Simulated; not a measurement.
# MgH2 (rutile type): optics inputs, tried as typed, part 2 of 2

Aim: run 4 optics inputs for MgH2 (rutile type) as typed, and read from each log whether it ends well.

Plane waves, PAW; the settings change from run to run, as each input shows. Earlier steps stand in the parts before.

**4. Input 3**

input.yaml reads:

```yaml
crystal:
  lattice:
    - [4.4848772627, 0.0, 0.0]
    - [0.0, 4.4848772627, 0.0]
    - [0.0, 0.0, 2.9964754819]
  atoms:
    - { symbol: Mg, position: [0.0, 0.0, 0.0] }
    - { symbol: Mg, position: [0.5, 0.5, 0.5] }
    - { symbol: H, position: [0.3046815063, 0.3046815063, 0.0] }
    - { symbol: H, position: [0.1953184937, 0.8046815063, 0.5] }
    - { symbol: H, position: [0.8046815063, 0.1953184937, 0.5] }
    - { symbol: H, position: [0.6953184937, 0.6953184937, 0.0] }
kpoints:
  mp_grid: { grid: [4, 4, 6] }
hamiltonian:
  xc: r2scan
scf:
  occupations: { method: fixed }
output:
  optics:
    e_range: [2, 10]
    de: 0.2
    sigma: 0.25
    scissors: 1.5
    scheme: fermi_dirac
    bands: auto
```

Command:

```console
dft run input.yaml --threads 4 --pin off --max-ram 5529MiB --backend cpu --events-out ev --progress --plain --runs-dir out
```

Output:

```text
Warning: RAYON_NUM_THREADS=4 ignored (pool sized by the plan → 4); use --threads N
Engine: dft, aarch64-unknown-linux-gnu
Pseudopotentials: kind: paw
Pseudopotential: Mg, paw, valence charge 10, recommended cutoff 500 eV (meta_gga), Mg.paw
Pseudopotential: H, paw, valence charge 1, recommended cutoff 500 eV (meta_gga), H.paw
Functional definition: r2SCAN
  parameter k0 = 0.174
  parameter k1 = 0.065
  parameter a1 = 4.9479
  exchange = r2scan_x(k0 = k0, k1 = k1, a1 = a1)
  correlation = r2scan_c
Crystal: 6 atoms, lattice volume = 60.271 Å³
Basis set: ecut = 500 eV, 1519 PW (Γ), exchange–correlation on 144×144×96 points (64 copies of the dense FFT grid, shifted against one another)
Bands: 18, of which v1, the nominal top of the filled ones, is band 12 counted from 1 (11 counted from 0)
Symmetry: 16 space group operations
Space group: P42/mnm (ITA 136), of the structure as read, at distance tolerance 3.9e-5 Å
k-points: 24 of 96
Non-local potential: Mg, projectors of the file, l = 0: 3, l = 1: 2, l = 2: 1
Non-local potential: H, projectors of the file, l = 0: 2, l = 1: 1
PAW form: soft (Blöchl's): semilocal exchange-correlation on the pseudo side does not see the compensation charge
PAW frozen core: Mg, regenerated for the run's functional (the file was generated under x = pbe(κ = 0.804, μ = 0.2195149727645171), c = pbe(β = 0.06672455060314922))
PAW one-centre angular grid: Mg, 302 points (default); XC on 224 Gauss nodes
PAW one-centre angular grid: H, 302 points (default); XC on 160 Gauss nodes
Initial density: superposition of atomic densities (neutral atoms: chi_scale 0, normalization atom), corrected by the library's trained network
Initial wavefunctions: pseudopotential atomic-orbital guess
Functional: x = r2scan, c = r2scan; τ floored in thin density (d = 2e-4 eV/Å³)
SCF iter   1: F=—  HF=-3918.156627 eV  |F-HF|=—  |Δ(HF+E_count)|=         —  Δρ=6.83e-3  dr2=1.13e-2  dr2_τ=8.98e-3  ethr=1.77e-3  ⟨swp⟩=4.8  Hψ=1957  notcnv=0  defer=88
preconditioner: auto → none  [insulator: Δε(μ)=4.463 eV  Ē_g=10.853 eV  n_scr=10 (ndim 8)  ℏωp=13.5 eV  f_vac=0.000  ε∞_Penn≈2.6]
SCF iter   2: F=—  HF=-3918.186320 eV  |F-HF|=—  |Δ(HF+E_count)|=   2.97e-2  Δρ=3.08e-3  dr2=4.21e-3  dr2_τ=7.17e-5  ethr=4.69e-5  ⟨swp⟩=2.4  Hψ=989  notcnv=0  defer=91
SCF iter   3: F=—  HF=-3918.186716 eV  |F-HF|=—  |Δ(HF+E_count)|=   3.96e-4  Δρ=4.14e-4  dr2=3.38e-5  dr2_τ=4.47e-6  ethr=1.75e-5  ⟨swp⟩=2.0  Hψ=533  notcnv=0  defer=96
SCF iter   4: F=—  HF=-3918.186743 eV  |F-HF|=—  |Δ(HF+E_count)|=   2.69e-5  Δρ=1.58e-4  dr2=6.07e-6  dr2_τ=6.10e-7  ethr=1.41e-7  ⟨swp⟩=2.0  Hψ=677  notcnv=0  defer=57
SCF iter   5: F=—  HF=-3918.186742 eV  |F-HF|=—  |Δ(HF+E_count)|=   7.14e-7  Δρ=2.16e-5  dr2=2.63e-7  dr2_τ=3.33e-9  ethr=2.53e-8  ⟨swp⟩=2.0  Hψ=485  notcnv=0  defer=43
SCF iter   6: F=—  HF=-3918.186743 eV  |F-HF|=—  |Δ(HF+E_count)|=   5.96e-7  Δρ=5.82e-6  dr2=1.93e-8  dr2_τ=1.40e-10  ethr=1.10e-9  ⟨swp⟩=2.0  Hψ=472  notcnv=0  defer=43
SCF iter   7: F=—  HF=-3918.186743 eV  |F-HF|=—  |Δ(HF+E_count)|=   3.11e-9  Δρ=1.75e-7  dr2=1.55e-11  dr2_τ=1.18e-12  ethr=8.06e-11  ⟨swp⟩=2.0  Hψ=485  notcnv=0  defer=43
SCF iter   8: F=-3918.186743 eV  HF=-3918.186743 eV  |F-HF|=9.09e-13  |Δ(HF+E_count)|=  2.73e-12  Δρ=7.91e-9  dr2=1.62e-14  dr2_τ=9.21e-15  ethr=1.00e-12  ⟨swp⟩=8.2  Hψ=1580  notcnv=0
SCF 1 converged in 8 iterations: F = -3918.186743 eV  dr2 = 1.62e-14
NSCF: frozen V_eff on 24 k-points
Optics k sum: 0 of 24 k-points
[...]
output.optics: what the bands over the 57 summed would add to eps1, eps2 and the energy-loss function is held between a lower and an upper bound (4 Lanczos steps). eps1, eps2 and their loss function (loss_summed_bands) are given on every row as the summed bands alone make them. Along an axis, on a row where the two bounds hold the loss function to about 1 % of the greater of itself and 0.5 % of |1/eps|, its cell (loss_completed) is given, with the completed eps1 and eps2 that it is formed of (a cell that is left empty reads nan in the table and null in the record). The two bounds hold it so along every axis on all 41 rows up to 10.000 eV. The run works to bound the rows up to 30.463 eV and no higher ones: a peak of the loss function over that energy may be left empty with no warning. To have the run work for it, set output.optics.bands.spectra_wanted_up_to to a higher energy. perfect_screening_sum, loss_f_sum_n_eff and, beside carriers, perfect_screening_limit are those of loss_summed_bands: over the bounded function the two sums would run over rows that are not all bounded, and lack what the bands left out lay past the top of the energy grid. Bounded is said of the bands left out alone, which are those that the basis at basis.ecutwfc holds: it says nothing of that cutoff, of the k-point mesh, of what the sum inside its cells errs by (eps2_relative_error), of the factors of all_electron_strengths, nor of how far the SCF is converged. The bands left out are taken at the k-points, and what their mean over the points' cells stands off that by is in neither bound: the run's estimate of it, which the test of a row counts in, is 0.01 % of |eps| at the most among the values given; where the mean stood off by over 0.5 % the points' spread read 0.1 to 3 times that
SCF converged after 8 iterations
Free energy (F): -3918.186743 eV
Harris-Foulkes:  -3918.186743 eV  (|F-HF|=9.09e-13)
Internal energy: -3918.186743 eV  (E = F + TS)
E sigma→0 (E₀):  -3918.186743 eV
Fermi energy:    1.595306 eV
--- Per-component energies (eV) ---
  E_band       = -779.795996
  E_kinetic    = 208.402029
  E_local      = -3441.666924  (includes V_loc(G=0)·N_el)
  E_nonlocal   = 196.836650
  E_hartree    = 1234.906659
  E_xc         = -92.343009
  E_vxc        = -131.114588  (∫ρ·V_xc dr)
  E_paw        = -594.517689  (= ΣΔE_a)
  E_vpaw       = -89.174843  (= ΣTr[D̂ρ^β])
  E_aug_tail   = -0.001916  (compensation charges beyond the density's cutoff)
  E_vtau       = 7.110281  (kinetic-family band-sum trace: ∫τ·v_τ [+ j·A + Jᵃ·Aᵃ] dr)
  E_ewald      = -1429.750127
  E_core_change = -0.052416  (= ΣΔE_core)
  E_smearing   = -0.000000  (= −TS)
  E_closure    = 0.000000  (closes the sum)
  Σ components = -3918.186743   (vs F -3918.186743, Δ=0.00e0)
--- Band table (eV; the first three rows and the last of 24) ---
  k-point 0: bands = ["-74.6103", "-74.6093", "-39.7292", "-39.7292", "-39.7071", "-39.7071", "-39.6854", "-39.6825", "-4.9700", "0.1589", "0.1589", "1.2276", "6.8683", "7.3693", "11.6116", "11.6116", "13.4534", "13.7670"]
  k-point 1: bands = ["-74.6096", "-74.6088", "-39.7278", "-39.7278", "-39.7066", "-39.7066", "-39.6944", "-39.6920", "-4.5381", "0.4330", "0.4330", "1.1706", "7.3482", "7.5663", "10.6400", "11.7948", "11.7948", "13.0041"]
  k-point 2: bands = ["-74.6083", "-74.6077", "-39.7250", "-39.7250", "-39.7123", "-39.7109", "-39.7056", "-39.7056", "-3.2932", "0.3893", "1.0968", "1.0968", "7.6390", "8.7877", "10.1650", "10.3521", "10.3521", "11.0628"]
  k-point 23: bands = ["-74.6074", "-74.6074", "-39.7237", "-39.7237", "-39.7207", "-39.7207", "-39.7053", "-39.7053", "-0.3147", "-0.3147", "0.6446", "0.6446", "6.2132", "6.2132", "6.3655", "6.3655", "15.7428", "15.7428"]
```

Run time: 11 s. Hardware: 4 threads of Arm Neoverse V1, shared host; peak memory 0.72 GiB.

From the head of optics.tsv:

```
# eps_inf(xx yy zz) = 3.148371 3.148371 3.181791
# eps_inf_bands = all
# eps_inf_summed_bands(xx yy zz) = 3.133112 3.133112 3.166357
# eps_inf_completed(xx yy zz) = 3.148371 3.148371 3.181791
# eps2_relative_error = 0.0011
# eps_inf_relative_error = 0.0039
# f_sum_n_eff(xx yy zz) = 12.691927 12.691927 12.598410 of n_electrons = 24.000000
# n_bands = 57
# n_bands_set_by = photon_energy
# valid_up_to_ev = 40.885058
# least_direct_gap_ev = 5.392246e0 at k(fractional) = 0.000000 0.250000 0.000000, k_point = 4, channel = 0, bands = 11 12 (counted from 0)
```

The dielectric function from optics.tsv (yy equals xx), one row in 2:

```
E (eV)  ε₂ xx  ε₂ zz  ε₁ xx  ε₁ zz
  5.20   0.00   0.00   4.35   4.38
  5.60   0.02   0.01   4.75   4.77
  6.00   0.09   0.05   5.35   5.34
  6.40   0.40   0.26   6.29   6.26
  6.80   1.42   1.08   7.45   7.63
  7.20   3.35   3.29   8.16   8.84
  7.60   5.80   6.59   7.93   8.34
  8.00   8.46   9.04   6.20   5.44
  8.40   9.49   8.70   2.74   2.09
  8.80   8.21   7.31  -0.06   0.62
  9.20   6.44   6.60  -1.25  -0.06
  9.60   5.10   6.07  -1.59  -0.99
 10.00   4.14   5.07  -1.70  -1.91
```

Tallest peaks of ε₂ (mean of the periodic axes): 9.3 at 8.20 eV.

**5. Input 4**

input.yaml, as its differences from that of step 4:

```diff
@@ -13,3 +13,3 @@
 kpoints:
-  mp_grid: { grid: [4, 4, 6] }
+  mp_grid: { grid: [8, 8, 10] }
 hamiltonian:
@@ -20,7 +20,7 @@
   optics:
-    e_range: [2, 10]
+    e_range: [0, 30]
     de: 0.2
-    sigma: 0.25
-    scissors: 1.5
+    sigma: 0.03
+    scissors: 1.0
     scheme: fermi_dirac
-    bands: auto
+    bands: scf
```

Command:

```console
dft run input.yaml --threads 4 --pin off --max-ram 5529MiB --backend cpu --events-out ev --progress --plain --runs-dir out
```

Output:

```text
Warning: RAYON_NUM_THREADS=4 ignored (pool sized by the plan → 4); use --threads N
[... 10 set-up lines as earlier in the session ...]
Crystal: 6 atoms, lattice volume = 60.271 Å³
Basis set: ecut = 500 eV, 1519 PW (Γ), exchange–correlation on 144×144×96 points (64 copies of the dense FFT grid, shifted against one another)
Bands: 18, of which v1, the nominal top of the filled ones, is band 12 counted from 1 (11 counted from 0)
[... 2 set-up lines as earlier in the session ...]
k-points: 90 of 640
[... 9 set-up lines as earlier in the session ...]
SCF iter   1: F=—  HF=-3918.157263 eV  |F-HF|=—  |Δ(HF+E_count)|=         —  Δρ=6.84e-3  dr2=1.12e-2  dr2_τ=8.97e-3  ethr=1.77e-3  ⟨swp⟩=4.9  Hψ=7323  notcnv=0  defer=341
preconditioner: auto → none  [insulator: Δε(μ)=4.270 eV  Ē_g=10.843 eV  n_scr=10 (ndim 8)  ℏωp=13.5 eV  f_vac=0.000  ε∞_Penn≈2.6]
SCF iter   2: F=—  HF=-3918.186890 eV  |F-HF|=—  |Δ(HF+E_count)|=   2.96e-2  Δρ=3.08e-3  dr2=4.19e-3  dr2_τ=7.24e-5  ethr=4.68e-5  ⟨swp⟩=2.4  Hψ=3690  notcnv=0  defer=342
SCF iter   3: F=—  HF=-3918.187293 eV  |F-HF|=—  |Δ(HF+E_count)|=   4.03e-4  Δρ=4.14e-4  dr2=3.38e-5  dr2_τ=4.45e-6  ethr=1.75e-5  ⟨swp⟩=2.0  Hψ=2006  notcnv=0  defer=356
SCF iter   4: F=—  HF=-3918.187321 eV  |F-HF|=—  |Δ(HF+E_count)|=   2.78e-5  Δρ=1.58e-4  dr2=6.01e-6  dr2_τ=6.06e-7  ethr=1.41e-7  ⟨swp⟩=2.0  Hψ=2542  notcnv=0  defer=209
SCF iter   5: F=—  HF=-3918.187323 eV  |F-HF|=—  |Δ(HF+E_count)|=   2.13e-6  Δρ=2.13e-5  dr2=2.55e-7  dr2_τ=3.25e-9  ethr=2.50e-8  ⟨swp⟩=2.0  Hψ=1822  notcnv=0  defer=159
SCF iter   6: F=—  HF=-3918.187323 eV  |F-HF|=—  |Δ(HF+E_count)|=   2.35e-7  Δρ=5.72e-6  dr2=1.86e-8  dr2_τ=1.36e-10  ethr=1.06e-9  ⟨swp⟩=2.0  Hψ=1769  notcnv=0  defer=158
SCF iter   7: F=—  HF=-3918.187323 eV  |F-HF|=—  |Δ(HF+E_count)|=   3.04e-9  Δρ=1.63e-7  dr2=1.32e-11  dr2_τ=1.13e-12  ethr=7.77e-11  ⟨swp⟩=2.0  Hψ=1822  notcnv=0  defer=158
SCF iter   8: F=-3918.187323 eV  HF=-3918.187323 eV  |F-HF|=9.09e-13  |Δ(HF+E_count)|=  3.64e-12  Δρ=1.12e-8  dr2=6.12e-14  dr2_τ=7.70e-15  ethr=1.00e-12  ⟨swp⟩=8.4  Hψ=5822  notcnv=0
SCF 1 converged in 8 iterations: F = -3918.187323 eV  dr2 = 6.12e-14
Optics k sum: 0 of 90 k-points
[...]
SCF converged after 8 iterations
Free energy (F): -3918.187323 eV
Harris-Foulkes:  -3918.187323 eV  (|F-HF|=9.09e-13)
Internal energy: -3918.187323 eV  (E = F + TS)
E sigma→0 (E₀):  -3918.187323 eV
Fermi energy:    1.599086 eV
--- Per-component energies (eV) ---
  E_band       = -779.799889
  E_kinetic    = 208.397887
  E_local      = -3441.661331  (includes V_loc(G=0)·N_el)
  E_nonlocal   = 196.836722
  E_hartree    = 1234.903354
  E_xc         = -92.341640
  E_vxc        = -131.112866  (∫ρ·V_xc dr)
  E_paw        = -594.517855  (= ΣΔE_a)
  E_vpaw       = -89.175399  (= ΣTr[D̂ρ^β])
  E_aug_tail   = -0.001916  (compensation charges beyond the density's cutoff)
  E_vtau       = 7.110310  (kinetic-family band-sum trace: ∫τ·v_τ [+ j·A + Jᵃ·Aᵃ] dr)
  E_ewald      = -1429.750127
  E_core_change = -0.052416  (= ΣΔE_core)
  E_smearing   = -0.000000  (= −TS)
  E_closure    = 0.000000  (closes the sum)
  Σ components = -3918.187323   (vs F -3918.187323, Δ=0.00e0)
--- Band table (eV; the first three rows and the last of 90) ---
  k-point 0: bands = ["-74.6104", "-74.6094", "-39.7293", "-39.7293", "-39.7071", "-39.7071", "-39.6855", "-39.6827", "-4.9702", "0.1587", "0.1587", "1.2274", "6.8681", "7.3691", "11.6115", "11.6115", "13.4532", "13.7669"]
  k-point 1: bands = ["-74.6102", "-74.6092", "-39.7288", "-39.7288", "-39.7070", "-39.7070", "-39.6890", "-39.6863", "-4.8138", "0.2599", "0.2599", "1.2208", "7.0409", "7.4563", "11.7028", "11.7028", "11.8310", "13.3221"]
  k-point 2: bands = ["-74.6095", "-74.6087", "-39.7274", "-39.7274", "-39.7065", "-39.7065", "-39.6979", "-39.6957", "-4.3508", "0.5460", "0.5460", "1.1073", "7.5593", "7.6043", "10.2360", "11.7622", "11.7622", "12.7388"]
  k-point 89: bands = ["-74.6075", "-74.6075", "-39.7238", "-39.7238", "-39.7208", "-39.7208", "-39.7054", "-39.7054", "-0.3149", "-0.3149", "0.6444", "0.6444", "6.2131", "6.2131", "6.3654", "6.3654", "15.7427", "15.7427"]
```

It took 14 s on 4 threads of Arm Neoverse V1, shared host; peak memory 0.78 GiB.

From the head of optics.tsv:

```
# eps_inf(xx yy zz) = 3.120390 3.120390 3.176188
# eps_inf_bands = summed_by_request
# eps_inf_summed_bands(xx yy zz) = 3.120390 3.120390 3.176188
# eps2_relative_error = 0.0012
# eps_inf_relative_error = 0.0037
# f_sum_n_eff(xx yy zz) = 6.755086 6.755086 7.022853 of n_electrons = 24.000000
# n_bands = 18
# valid_up_to_ev = 9.855334
# least_direct_gap_ev = 5.263732e0 at k(fractional) = 0.375000 0.375000 -0.500000, k_point = 77, channel = 0, bands = 11 12 (counted from 0)
```

The dielectric function from optics.tsv (yy equals xx), one row in 2 (narrow peaks fall between the rows), cut at 9.8 eV, above which the bands summed leave lines out:

```csv
E (eV),ε₂ xx,ε₂ zz,ε₁ xx,ε₁ zz
5.00,0.00,0.00,4.44,4.50
5.40,0.00,0.00,4.89,4.93
5.80,0.00,0.00,5.60,5.59
6.20,0.06,0.00,7.13,6.75
6.60,2.66,1.18,8.67,9.51
7.00,4.95,5.90,8.39,10.21
7.40,7.42,10.77,9.67,8.92
7.80,12.18,9.77,2.90,-0.30
8.20,8.89,6.86,-1.00,0.19
8.60,6.28,6.41,-1.98,0.57
9.00,5.21,6.62,-2.01,-0.67
9.40,4.18,5.62,-1.75,-2.17
9.80,3.52,3.74,-2.12,-2.96
```

Tallest peaks of ε₂ in the range shown (mean of the periodic axes): 12.6 at 7.60 eV.

**6. Summary**

This closing draws on all 2 parts.

```tsv
input	settings	ended	result	fault	time
1	PBE, 6×6×8, gaussian width 5 eV, scissors 1.5 eV	converged	ε∞ 4.06 (xx, yy), 4.14 (zz); tallest peak of ε₂: 3.2 at 8.50 eV (range ends at 10.0 eV)	a broadening of 5 eV washes out every line	10 s
2	LDA, 6×6×8, fermi-dirac width 0.4 eV, scissors 0 eV	converged	ε∞ 4.44 (xx, yy), 4.52 (zz); tallest peak of ε₂: 9.6 at 5.80 eV		5.1 s
3	r2SCAN, 4×4×6, fermi-dirac width 0.25 eV, scissors 1.5 eV	converged	ε∞ 3.15 (xx, yy), 3.18 (zz); tallest peak of ε₂: 9.3 at 8.20 eV		11 s
4	r2SCAN, 8×8×10, fermi-dirac width 0.03 eV, scissors 1 eV	converged	ε∞ 3.12 (xx, yy), 3.18 (zz); tallest peak of ε₂: 12.6 at 7.60 eV (complete to 9.8 eV)		14 s
```

4 converged. Among the runs without a faulty setting ε∞ spans 3.14 (r2SCAN, scissors 1 eV) to 4.47 (LDA, scissors 0 eV); meshes, bands summed and other settings differ too, as the inputs show. These values shouldn't be quoted for the material: the settings weren't chosen for accuracy.
